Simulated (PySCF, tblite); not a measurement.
# C₃H₃ radical: changes of charge, part 2 of 3

tblite 0.8.0 and PySCF 2.14.0. Atoms count from 0. The steps go on from the part before.

## (12) Single point (C₃H₃ radical): wB97X-D3(BJ)/ma-def2-TZVP

Geometry: PBE0-D3(BJ)/ma-def2-SVP, that of another charge or spin state.

The job: settings as JSON, then the geometry in Å.

```
{"job": {"kind": "sp", "xc": "wB97X", "basis": "ma-def2-TZVP", "d3": "d3bj", "grid": 2}, "charge": 0, "multiplicity": 2}
C      1.481393    -0.197974     0.291440
C      0.265627    -0.034835     0.145945
C     -1.060649     0.143914    -0.012434
H      2.551700    -0.341290     0.419562
H     -1.449173     1.023070    -0.549980
H     -1.778858    -0.585823     0.393106
```

Standard output:

```text
coarse grid: 5120 points
cycle   1  E = -116.0823607161  dE =  3.035e-01  |g| = 1.486e-01  |ddm| = 1.520e+00
cycle   2  E = -116.0960442084  dE = -1.368e-02  |g| = 7.514e-02  |ddm| = 2.890e-01
cycle   3  E = -116.0991858056  dE = -3.142e-03  |g| = 2.998e-02  |ddm| = 1.002e-01
cycle   4  E = -116.0999845101  dE = -7.987e-04  |g| = 9.177e-03  |ddm| = 4.783e-02
cycle   5  E = -116.1001601619  dE = -1.757e-04  |g| = 4.644e-03  |ddm| = 1.859e-02
cycle   6  E = -116.1002154890  dE = -5.533e-05  |g| = 1.954e-03  |ddm| = 1.000e-02
cycle   7  E = -116.1002265669  dE = -1.108e-05  |g| = 1.183e-03  |ddm| = 4.698e-03
cycle   8  E = -116.1002294407  dE = -2.874e-06  |g| = 8.004e-04  |ddm| = 1.894e-03
final grid: 49744 points
cycle   9  E = -116.0918977237  dE = -1.801e-05  |g| = 1.270e-03  |ddm| = 5.683e-02
cycle  10  E = -116.0918991614  dE = -1.438e-06  |g| = 1.005e-03  |ddm| = 2.863e-03
cycle  11  E = -116.0918999067  dE = -7.453e-07  |g| = 4.985e-04  |ddm| = 9.826e-04
cycle  12  E = -116.0919004944  dE = -5.877e-07  |g| = 3.102e-04  |ddm| = 8.073e-04
cycle  13  E = -116.0919008677  dE = -3.733e-07  |g| = 1.581e-04  |ddm| = 8.178e-04
cycle  14  E = -116.0919010061  dE = -1.384e-07  |g| = 4.351e-05  |ddm| = 7.652e-04
cycle  15  E = -116.0919010097  dE = -3.511e-09  |g| = 1.669e-05  |ddm| = 1.047e-04
converged SCF energy = -116.0919010097
```

Run time: 4.6 s. Hardware: 1 thread of Arm Neoverse V2, shared host.

## (13) Single point (C₃H₃+, [CH+]=C=C): wB97X-D3(BJ)/ma-def2-TZVP

Geometry: PBE0-D3(BJ)/ma-def2-SVP.

The job: settings as JSON, then the geometry in Å.

```
{"job": {"kind": "sp", "xc": "wB97X", "basis": "ma-def2-TZVP", "d3": "d3bj", "grid": 2}, "charge": 1, "multiplicity": 1}
C      1.481393    -0.197974     0.291440
C      0.265627    -0.034835     0.145945
C     -1.060649     0.143914    -0.012434
H      2.551700    -0.341290     0.419562
H     -1.449173     1.023070    -0.549980
H     -1.778858    -0.585823     0.393106
```

Standard output:

```text
coarse grid: 5120 points
cycle   1  E = -115.7389572102  dE =  6.469e-01  |g| = 3.465e-01  |ddm| = 2.118e+00
cycle   2  E = -115.7687380312  dE = -2.978e-02  |g| = 2.337e-01  |ddm| = 5.174e-01
cycle   3  E = -115.7799951247  dE = -1.126e-02  |g| = 6.857e-02  |ddm| = 2.676e-01
cycle   4  E = -115.7810706684  dE = -1.076e-03  |g| = 3.234e-02  |ddm| = 8.888e-02
cycle   5  E = -115.7813446870  dE = -2.740e-04  |g| = 9.360e-03  |ddm| = 6.276e-02
cycle   6  E = -115.7813716806  dE = -2.699e-05  |g| = 2.180e-03  |ddm| = 1.327e-02
cycle   7  E = -115.7813772428  dE = -5.562e-06  |g| = 9.016e-04  |ddm| = 6.055e-03
final grid: 49744 points
cycle   8  E = -115.7727324455  dE = -1.785e-05  |g| = 1.558e-03  |ddm| = 7.486e-02
cycle   9  E = -115.7727333042  dE = -8.587e-07  |g| = 1.088e-03  |ddm| = 3.617e-03
cycle  10  E = -115.7727336170  dE = -3.127e-07  |g| = 3.091e-04  |ddm| = 9.144e-04
cycle  11  E = -115.7727337193  dE = -1.023e-07  |g| = 2.549e-04  |ddm| = 6.196e-04
cycle  12  E = -115.7727337551  dE = -3.581e-08  |g| = 1.069e-04  |ddm| = 3.403e-04
cycle  13  E = -115.7727337651  dE = -1.003e-08  |g| = 3.557e-05  |ddm| = 2.023e-04
cycle  14  E = -115.7727337662  dE = -1.031e-09  |g| = 4.402e-06  |ddm| = 8.314e-05
converged SCF energy = -115.7727337662
```

It took 2.2 s on 1 thread of Arm Neoverse V2, shared host.

## (14) Single point (C3H3 radical): wB97X-D3(BJ)/ma-def2-TZVP in tetrahydrofuran

Geometry: PBE0-D3(BJ)/ma-def2-SVP.

The job: settings as JSON, then the geometry in Å.

```
{"job": {"kind": "sp", "xc": "wB97X", "basis": "ma-def2-TZVP", "d3": "d3bj", "grid": 2, "solvent": "tetrahydrofuran"}, "charge": 0, "multiplicity": 2}
C      1.490226    -0.203836     0.304880
C      0.278116    -0.037382     0.155459
C     -1.069627     0.147430    -0.010447
H      2.546878    -0.349280     0.435446
H     -1.453376     1.016253    -0.551351
H     -1.787338    -0.570259     0.395153
```

Standard output:

```text
final grid: 49744 points
cycle   1  E = -116.0877782493  dE = -2.685e-02  |g| = 1.250e-01  |ddm| = 4.264e-01
cycle   2  E = -116.0936121462  dE = -5.834e-03  |g| = 7.452e-02  |ddm| = 2.392e-01
cycle   3  E = -116.0963283647  dE = -2.716e-03  |g| = 1.732e-02  |ddm| = 6.465e-02
cycle   4  E = -116.0965930158  dE = -2.647e-04  |g| = 8.726e-03  |ddm| = 2.275e-02
cycle   5  E = -116.0967886684  dE = -1.957e-04  |g| = 3.578e-03  |ddm| = 2.288e-02
cycle   6  E = -116.0968104822  dE = -2.181e-05  |g| = 1.634e-03  |ddm| = 6.280e-03
cycle   7  E = -116.0968184757  dE = -7.993e-06  |g| = 6.501e-04  |ddm| = 5.272e-03
cycle   8  E = -116.0968206376  dE = -2.162e-06  |g| = 2.213e-04  |ddm| = 2.423e-03
cycle   9  E = -116.0968208630  dE = -2.254e-07  |g| = 6.373e-05  |ddm| = 1.152e-03
cycle  10  E = -116.0968208759  dE = -1.290e-08  |g| = 2.817e-05  |ddm| = 2.068e-04
cycle  11  E = -116.0968208793  dE = -3.401e-09  |g| = 1.582e-05  |ddm| = 8.966e-05
converged SCF energy = -116.0968208793
```

Wall time 4.7 s (1 thread of Arm Neoverse V2, shared host).

## (15) Single point (C₃H₃+, [CH+]=C=C): wB97X-D3(BJ)/ma-def2-TZVP in tetrahydrofuran

Geometry: PBE0-D3(BJ)/ma-def2-SVP.

The job: settings as JSON, then the geometry in Å.

```
{"job": {"kind": "sp", "xc": "wB97X", "basis": "ma-def2-TZVP", "d3": "d3bj", "grid": 2, "solvent": "tetrahydrofuran"}, "charge": 1, "multiplicity": 1}
C      1.481393    -0.197974     0.291440
C      0.265627    -0.034835     0.145945
C     -1.060649     0.143914    -0.012434
H      2.551700    -0.341290     0.419562
H     -1.449173     1.023070    -0.549980
H     -1.778858    -0.585823     0.393106
```

Standard output:

```text
final grid: 49744 points
cycle   1  E = -115.8624724491  dE = -1.798e-04  |g| = 1.331e-02  |ddm| = 1.934e-01
cycle   2  E = -115.8624824952  dE = -1.005e-05  |g| = 1.263e-02  |ddm| = 5.449e-02
cycle   3  E = -115.8625255796  dE = -4.308e-05  |g| = 2.192e-03  |ddm| = 1.101e-02
cycle   4  E = -115.8625278802  dE = -2.301e-06  |g| = 1.025e-03  |ddm| = 7.330e-03
cycle   5  E = -115.8625283007  dE = -4.205e-07  |g| = 2.556e-04  |ddm| = 1.753e-03
cycle   6  E = -115.8625283752  dE = -7.443e-08  |g| = 1.074e-04  |ddm| = 7.296e-04
cycle   7  E = -115.8625283866  dE = -1.141e-08  |g| = 2.695e-05  |ddm| = 2.796e-04
cycle   8  E = -115.8625283878  dE = -1.165e-09  |g| = 4.540e-06  |ddm| = 1.280e-04
converged SCF energy = -115.8625283878
```

Wall time 2.1 s (1 thread of Arm Neoverse V2, shared host).

## (16) Single point (C₃H₃+ (triplet)): wB97X-D3(BJ)/ma-def2-TZVP

Geometry: PBE0-D3(BJ)/ma-def2-SVP, that of another charge or spin state.

The job: settings as JSON, then the geometry in Å.

```
{"job": {"kind": "sp", "xc": "wB97X", "basis": "ma-def2-TZVP", "d3": "d3bj", "grid": 2}, "charge": 1, "multiplicity": 3}
C      1.490226    -0.203836     0.304880
C      0.278116    -0.037382     0.155459
C     -1.069627     0.147430    -0.010447
H      2.546878    -0.349280     0.435446
H     -1.453376     1.016253    -0.551351
H     -1.787338    -0.570259     0.395153
```

Standard output:

```text
coarse grid: 5120 points
cycle   1  E = -115.6666041242  dE =  7.050e-01  |g| = 2.356e-01  |ddm| = 1.523e+00
cycle   2  E = -115.7053042276  dE = -3.870e-02  |g| = 1.284e-01  |ddm| = 3.692e-01
cycle   3  E = -115.7140076483  dE = -8.703e-03  |g| = 4.111e-02  |ddm| = 1.608e-01
cycle   4  E = -115.7154057123  dE = -1.398e-03  |g| = 1.926e-02  |ddm| = 9.731e-02
cycle   5  E = -115.7158113356  dE = -4.056e-04  |g| = 6.389e-03  |ddm| = 2.996e-02
cycle   6  E = -115.7159139033  dE = -1.026e-04  |g| = 3.738e-03  |ddm| = 1.458e-02
cycle   7  E = -115.7159289927  dE = -1.509e-05  |g| = 9.049e-04  |ddm| = 5.669e-03
cycle   8  E = -115.7159307738  dE = -1.781e-06  |g| = 2.305e-04  |ddm| = 3.449e-03
final grid: 49744 points
cycle   9  E = -115.7076880641  dE = -1.729e-05  |g| = 9.727e-04  |ddm| = 5.537e-02
cycle  10  E = -115.7076886488  dE = -5.847e-07  |g| = 4.637e-04  |ddm| = 2.558e-03
cycle  11  E = -115.7076887901  dE = -1.413e-07  |g| = 2.130e-04  |ddm| = 6.176e-04
cycle  12  E = -115.7076888539  dE = -6.388e-08  |g| = 1.062e-04  |ddm| = 3.406e-04
cycle  13  E = -115.7076888779  dE = -2.400e-08  |g| = 5.518e-05  |ddm| = 1.814e-04
cycle  14  E = -115.7076888892  dE = -1.125e-08  |g| = 2.520e-05  |ddm| = 1.577e-04
cycle  15  E = -115.7076888907  dE = -1.515e-09  |g| = 1.189e-05  |ddm| = 5.336e-05
converged SCF energy = -115.7076888907
```

It took 4.6 s on 1 thread of Arm Neoverse V2, shared host.

## (17) Single point (C3H3−): wB97X-D3(BJ)/ma-def2-TZVP

Geometry: PBE0-D3(BJ)/ma-def2-SVP, that of another charge or spin state.

The job: settings as JSON, then the geometry in Å.

```
{"job": {"kind": "sp", "xc": "wB97X", "basis": "ma-def2-TZVP", "d3": "d3bj", "grid": 2}, "charge": -1, "multiplicity": 1}
C      1.490226    -0.203836     0.304880
C      0.278116    -0.037382     0.155459
C     -1.069627     0.147430    -0.010447
H      2.546878    -0.349280     0.435446
H     -1.453376     1.016253    -0.551351
H     -1.787338    -0.570259     0.395153
```

Standard output:

```text
coarse grid: 5120 points
cycle   1  E = -116.0590228859  dE =  3.126e-01  |g| = 4.245e-01  |ddm| = 2.194e+00
cycle   2  E = -116.0964317207  dE = -3.741e-02  |g| = 3.363e-01  |ddm| = 8.404e-01
cycle   3  E = -116.1251188700  dE = -2.869e-02  |g| = 4.657e-02  |ddm| = 3.108e-01
cycle   4  E = -116.1255360840  dE = -4.172e-04  |g| = 3.576e-02  |ddm| = 1.212e-01
cycle   5  E = -116.1258863248  dE = -3.502e-04  |g| = 4.354e-03  |ddm| = 6.130e-02
cycle   6  E = -116.1259040193  dE = -1.769e-05  |g| = 1.943e-03  |ddm| = 3.389e-02
cycle   7  E = -116.1259066617  dE = -2.642e-06  |g| = 7.523e-04  |ddm| = 1.086e-02
final grid: 49744 points
cycle   8  E = -116.1176731238  dE = -1.606e-05  |g| = 1.608e-03  |ddm| = 9.550e-02
cycle   9  E = -116.1176735098  dE = -3.860e-07  |g| = 1.111e-03  |ddm| = 6.583e-03
cycle  10  E = -116.1176737964  dE = -2.866e-07  |g| = 2.551e-04  |ddm| = 1.296e-03
cycle  11  E = -116.1176738134  dE = -1.701e-08  |g| = 1.545e-04  |ddm| = 7.657e-04
cycle  12  E = -116.1176738202  dE = -6.775e-09  |g| = 2.443e-05  |ddm| = 3.696e-04
converged SCF energy = -116.1176738202
```

It took 2 s on 1 thread of Arm Neoverse V2, shared host.

## (18) Optimising the geometry with GFN2-xTB

This step treats C₃H₃−, `[CH-]=C=C`.

The job: settings as JSON, then the geometry in Å.

```
{"job": {"kind": "relax", "xc": "GFN2-xTB", "basis": "xTB"}, "charge": -1, "multiplicity": 1}
C      1.506500    -0.210000     0.299600
C      0.267400    -0.028700     0.132400
C     -1.052200     0.139800    -0.007300
H      2.544400    -0.334700     0.414800
H     -1.456600     1.012400    -0.540000
H     -1.798300    -0.572000     0.386400
```

Standard output:

```text
step      E/eV     max force
  0    -216.85600    4.018
  1    -216.60125    9.808
  2    -216.92613    0.727
  3    -216.93028    0.207
  4    -216.93227    0.180
  5    -216.93287    0.115
  6    -216.93310    0.042
  7    -216.93324    0.049
  8    -216.93338    0.057
  9    -216.93346    0.042
 10    -216.93356    0.046
 11    -216.93382    0.116
 12    -216.93569    0.730
 13    -216.92801    1.729
 14    -216.94058    0.952
 15    -216.94775    1.037
 16    -216.92647    0.807
 17    -216.93348    0.281
 18    -216.93290    0.136
 19    -216.93312    0.131
 20    -216.93207    0.279
 21    -216.80605    2.219
 22    -216.93205    0.287
 23    -216.93229    0.204
 24    -216.93290    0.099
 25    -216.91304    1.248
 26    -216.93362    0.048
 27    -216.93478    0.150
 28    -216.93161    0.352
 29    -216.85967    1.953
 30    -216.93201    0.256
 31    -216.93232    0.203
 32    -216.95112    1.277
 33    -216.96029    1.625
 34    -216.90071    1.952
 35    -216.93451    3.361
 36    -216.95639    1.683
 37    -217.03908    1.080
 38    -217.05409    1.056
 39    -217.06259    1.027
 40    -217.08255    0.888
 41    -217.09929    0.716
 42    -217.10223    0.747
 43    -217.10298    0.724
 44    -217.10448    0.660
 45    -217.10485    0.638
 46    -217.10505    0.627
 47    -217.10521    0.622
 48    -217.10550    0.616
 49    -217.10584    0.612
 50    -217.10638    0.619
 51    -217.10776    0.623
 52    -217.10253    0.993
 53    -217.11007    0.646
 54    -217.11234    0.660
 55    -217.10169    0.680
 56    -217.11204    0.683
 57    -217.10177    0.681
 58    -217.06087    1.271
 59    -217.10337    0.652
 60    -217.10584    0.638
 61    -217.11043    0.673
 62    -217.12540    0.569
 63    -217.07131    1.768
 64    -217.11932    0.588
 65    -217.12389    0.492
 66    -217.13221    0.312
 67    -217.13401    0.236
 68    -217.13489    0.152
 69    -217.13565    0.132
 70    -217.13799    0.203
 71    -217.14053    0.298
 72    -217.14305    0.293
 73    -217.14439    0.154
 74    -217.14470    0.160
 75    -217.14482    0.193
 76    -217.14497    0.214
 77    -217.14523    0.213
 78    -217.14566    0.186
 79    -217.14620    0.138
 80    -217.14662    0.085
 81    -217.14681    0.029
 82    -217.14687    0.028
 83    -217.14691    0.030
 84    -217.14698    0.042
 85    -217.14709    0.059
 86    -217.14726    0.074
 87    -217.14746    0.067
 88    -217.14759    0.038
 89    -217.14764    0.012
 90    -217.14764    0.003
```

Relaxation path: (not every step is listed) (the energy doesn't fall at every step)

| step | energy from step 0 (eV) | largest force (eV/Å) |
| --- | --- | --- |
| 0 | 0.0000 | 4.0180 |
| 1 | 0.2548 | 9.8081 |
| 2 | -0.0701 | 0.7272 |
| 3 | -0.0743 | 0.2068 |
| 4 | -0.0763 | 0.1804 |
| 5 | -0.0769 | 0.1151 |
| 6 | -0.0771 | 0.0418 |
| 7 | -0.0772 | 0.0491 |
| 8 | -0.0774 | 0.0567 |
| 15 | -0.0918 | 1.0374 |
| 22 | -0.0761 | 0.2865 |
| 29 | -0.0037 | 1.9529 |
| 36 | -0.1004 | 1.6828 |
| 43 | -0.2470 | 0.7238 |
| 50 | -0.2504 | 0.6191 |
| 57 | -0.2458 | 0.6806 |
| 64 | -0.2633 | 0.5877 |
| 71 | -0.2845 | 0.2981 |
| 78 | -0.2897 | 0.1858 |
| 85 | -0.2911 | 0.0593 |
| 86 | -0.2913 | 0.0740 |
| 87 | -0.2915 | 0.0675 |
| 88 | -0.2916 | 0.0375 |
| 89 | -0.2916 | 0.0119 |
| 90 | -0.2916 | 0.0030 |

Distances of close pairs at the start and the end, largest changes first:

| bond | before (Å) | after (Å) | change (Å) |
| --- | --- | --- | --- |
| C0–H3 | 1.052 | 1.091 | +0.040 |
| C2–H5 | 1.104 | 1.092 | -0.012 |
| C0–C1 | 1.263 | 1.255 | -0.009 |
| C2–H4 | 1.099 | 1.092 | -0.007 |
| C1–C2 | 1.338 | 1.343 | +0.005 |

The final coordinates are the input of the step that follows.

## (19) Vibrational analysis with GFN2-xTB

The job: settings as JSON, then the geometry in Å.

```
{"job": {"kind": "ir", "xc": "GFN2-xTB", "basis": "xTB"}, "charge": -1, "multiplicity": 1}
C      1.510213    -0.360606     0.264291
C      0.307157    -0.011956     0.189666
C     -0.998181     0.069269    -0.113715
H      2.326504     0.091046     0.830473
H     -1.366279     0.649007    -0.963089
H     -1.768290    -0.429852     0.478365
```

Standard output:

```text
mode    cm-1     km/mol
  1     232.1     45.75
  2     342.7      1.62
  3     473.7     10.37
  4     739.9    215.51
  5     801.0      0.09
  6    1002.1      0.88
  7    1188.7      8.81
  8    1470.7     28.38
  9    2043.0    570.66
 10    2839.5    380.86
 11    2843.0    783.46
 12    2891.7    109.69
ZPE 100.893  H(298)-E 114.385  G(298)-E 37.434 kJ/mol  S 258.09 J/(mol K)
```

Which atoms move in the most intense modes:

| cm⁻¹ | km/mol | atoms |
| --- | --- | --- |
| 232 | 45.8 | C2 33 %, C1 22 %, H5 21 %, H4 21 % |
| 474 | 10.4 | C1 39 %, H5 20 %, H4 20 %, H3 13 % |
| 740 | 215.5 | H3 74 %, C0 18 % |
| 1471 | 28.4 | H4 38 %, H5 38 %, C2 20 % |
| 2043 | 570.7 | C1 65 %, C0 22 % |
| 2840 | 380.9 | H4 47 %, H5 43 % |
| 2843 | 783.5 | H3 82 % |
| 2892 | 109.7 | H5 45 %, H4 43 % |

## (20) Relaxing the molecule at PBE0-D3(BJ)/ma-def2-SVP

This step treats C₃H₃−, `[CH-]=C=C`.

Settings changed since step 19:

```diff
@@ -1,2 +1,2 @@
-{"job": {"kind": "ir", "xc": "GFN2-xTB", "basis": "xTB"}, "charge": -1, "multiplicity": 1}
+{"job": {"xc": "PBE0", "basis": "ma-def2-SVP", "d3": "d3bj", "grid": 1, "kind": "geom"}, "charge": -1, "multiplicity": 1}
 C      1.510213    -0.360606     0.264291
```

Standard output:

```text
step   0  E = -115.80104637  max force = 0.041282
step   1  E = -115.80169851  max force = 0.017018
step   2  E = -115.80404375  max force = 0.008901
step   3  E = -115.80484418  max force = 0.005364
step   4  E = -115.80518997  max force = 0.005389
step   5  E = -115.80536897  max force = 0.002521
step   6  E = -115.80542876  max force = 0.000948
step   7  E = -115.80544849  max force = 0.000428
step   8  E = -115.80545038  max force = 0.000045
optimisation converged
```

Wall time 7.8 s (1 thread of Arm Neoverse V2, shared host).

Along the way:

| step | energy from step 0 (eV) | largest force component (eV/Å) |
| --- | --- | --- |
| 0 | 0.0000 | 2.1228 |
| 1 | -0.0177 | 0.8751 |
| 2 | -0.0816 | 0.4577 |
| 3 | -0.1033 | 0.2758 |
| 4 | -0.1128 | 0.2771 |
| 5 | -0.1176 | 0.1296 |
| 6 | -0.1193 | 0.0487 |
| 7 | -0.1198 | 0.0220 |
| 8 | -0.1198 | 0.0023 |

Distances of close pairs at the start and the end, largest changes first:

| bond | before (Å) | after (Å) | change (Å) |
| --- | --- | --- | --- |
| C0–C1 | 1.255 | 1.282 | +0.028 |
| C1–C2 | 1.343 | 1.357 | +0.014 |
| C0–H3 | 1.091 | 1.099 | +0.007 |
| C2–H5 | 1.092 | 1.097 | +0.005 |
| C2–H4 | 1.092 | 1.097 | +0.005 |

The end geometry stands in the next job.

| at the end point | value |
| --- | --- |
| point group (found at 0.08 Å tolerance) | Cs |
| rotational constants (GHz, main isotopes) | 203.7, 9.443, 9.264 |

## (21) Harmonic vibrations (C₃H₃−, [CH-]=C=C): PBE0-D3(BJ)/ma-def2-SVP

The job: settings as JSON, then the geometry in Å.

```
{"job": {"xc": "PBE0", "basis": "ma-def2-SVP", "d3": "d3bj", "grid": 2, "kind": "hessian"}, "charge": -1, "multiplicity": 1}
C      1.564178    -0.412100     0.259194
C      0.322110    -0.130050     0.110186
C     -0.999788     0.068334    -0.121860
H      2.233439     0.192732     0.886096
H     -1.351504     0.674445    -0.966205
H     -1.770789    -0.390683     0.509741
```

Standard output:

```text
coarse grid: 5120 points
cycle   1  E = -115.7042000818  dE =  1.980e-01  |g| = 4.660e-01  |ddm| = 3.097e+00
cycle   2  E = -115.6570307482  dE =  4.717e-02  |g| = 6.149e-01  |ddm| = 3.463e+00
cycle   3  E = -115.7848891717  dE = -1.279e-01  |g| = 5.948e-02  |ddm| = 3.093e+00
cycle   4  E = -115.7852746791  dE = -3.855e-04  |g| = 4.803e-02  |ddm| = 1.369e-01
cycle   5  E = -115.7859175416  dE = -6.429e-04  |g| = 1.372e-02  |ddm| = 7.481e-02
cycle   6  E = -115.7859666655  dE = -4.912e-05  |g| = 1.455e-03  |ddm| = 1.536e-02
cycle   7  E = -115.7859673203  dE = -6.548e-07  |g| = 1.710e-04  |ddm| = 6.568e-03
final grid: 49744 points
cycle   8  E = -115.8054537419  dE = -6.530e-06  |g| = 4.072e-03  |ddm| = 5.263e-02
cycle   9  E = -115.8054516505  dE =  2.091e-06  |g| = 4.866e-03  |ddm| = 1.935e-02
cycle  10  E = -115.8054590665  dE = -7.416e-06  |g| = 6.522e-04  |ddm| = 7.320e-03
cycle  11  E = -115.8054591852  dE = -1.187e-07  |g| = 9.761e-05  |ddm| = 1.021e-03
cycle  12  E = -115.8054591875  dE = -2.258e-09  |g| = 5.288e-05  |ddm| = 1.031e-03
cycle  13  E = -115.8054591883  dE = -7.983e-10  |g| = 1.205e-05  |ddm| = 2.825e-04
cycle  14  E = -115.8054591883  dE = -5.861e-11  |g| = 1.488e-06  |ddm| = 1.814e-04
converged SCF energy = -115.8054591883

mode    cm-1
  1     383.4
  2     455.4
  3     520.0
  4     701.8
  5     828.2
  6    1005.7
  7    1126.6
  8    1421.9
  9    1954.7
 10    3109.8
 11    3150.7
 12    3184.9
ZPE 106.725  H(298)-E 119.380  G(298)-E 43.981 kJ/mol  S 252.89 J/(mol K)
```

Run time: 24 s. Hardware: 1 thread of Arm Neoverse V2, shared host; peak memory 0.88 GiB.

Zero-point energy 106.72 kJ/mol (xTB gave 100.89).

## (22) Single point (C₃H₃ radical): wB97X-D3(BJ)/ma-def2-TZVP

Geometry: PBE0-D3(BJ)/ma-def2-SVP, that of another charge or spin state.

The job: settings as JSON, then the geometry in Å.

```
{"job": {"kind": "sp", "xc": "wB97X", "basis": "ma-def2-TZVP", "d3": "d3bj", "grid": 2}, "charge": 0, "multiplicity": 2}
C      1.564178    -0.412100     0.259194
C      0.322110    -0.130050     0.110186
C     -0.999788     0.068334    -0.121860
H      2.233439     0.192732     0.886096
H     -1.351504     0.674445    -0.966205
H     -1.770789    -0.390683     0.509741
```

Standard output:

```text
coarse grid: 5120 points
cycle   1  E = -116.0577848316  dE =  2.458e-01  |g| = 1.565e-01  |ddm| = 1.335e+00
cycle   2  E = -116.0684029638  dE = -1.062e-02  |g| = 1.399e-01  |ddm| = 2.648e-01
cycle   3  E = -116.0785994801  dE = -1.020e-02  |g| = 3.984e-02  |ddm| = 1.051e-01
cycle   4  E = -116.0803605470  dE = -1.761e-03  |g| = 2.209e-02  |ddm| = 5.380e-02
cycle   5  E = -116.0809319900  dE = -5.714e-04  |g| = 1.033e-02  |ddm| = 2.408e-02
cycle   6  E = -116.0812940361  dE = -3.620e-04  |g| = 4.733e-03  |ddm| = 2.637e-02
cycle   7  E = -116.0813879690  dE = -9.393e-05  |g| = 2.473e-03  |ddm| = 1.469e-02
cycle   8  E = -116.0814134231  dE = -2.545e-05  |g| = 1.479e-03  |ddm| = 6.996e-03
cycle   9  E = -116.0814285653  dE = -1.514e-05  |g| = 4.770e-04  |ddm| = 7.893e-03
cycle  10  E = -116.0814299768  dE = -1.411e-06  |g| = 1.211e-04  |ddm| = 2.729e-03
final grid: 49744 points
cycle  11  E = -116.0728208705  dE = -1.567e-05  |g| = 9.811e-04  |ddm| = 3.830e-02
cycle  12  E = -116.0728214720  dE = -6.015e-07  |g| = 5.048e-04  |ddm| = 2.164e-03
cycle  13  E = -116.0728216385  dE = -1.665e-07  |g| = 2.357e-04  |ddm| = 5.078e-04
cycle  14  E = -116.0728217171  dE = -7.858e-08  |g| = 1.655e-04  |ddm| = 3.160e-04
cycle  15  E = -116.0728217614  dE = -4.429e-08  |g| = 8.463e-05  |ddm| = 2.139e-04
cycle  16  E = -116.0728217984  dE = -3.696e-08  |g| = 4.118e-05  |ddm| = 3.065e-04
cycle  17  E = -116.0728218045  dE = -6.085e-09  |g| = 2.159e-05  |ddm| = 1.154e-04
converged SCF energy = -116.0728218045
```

Run time: 4.8 s. Hardware: 1 thread of Arm Neoverse V2, shared host.

(Continued in part 3 of 3.)
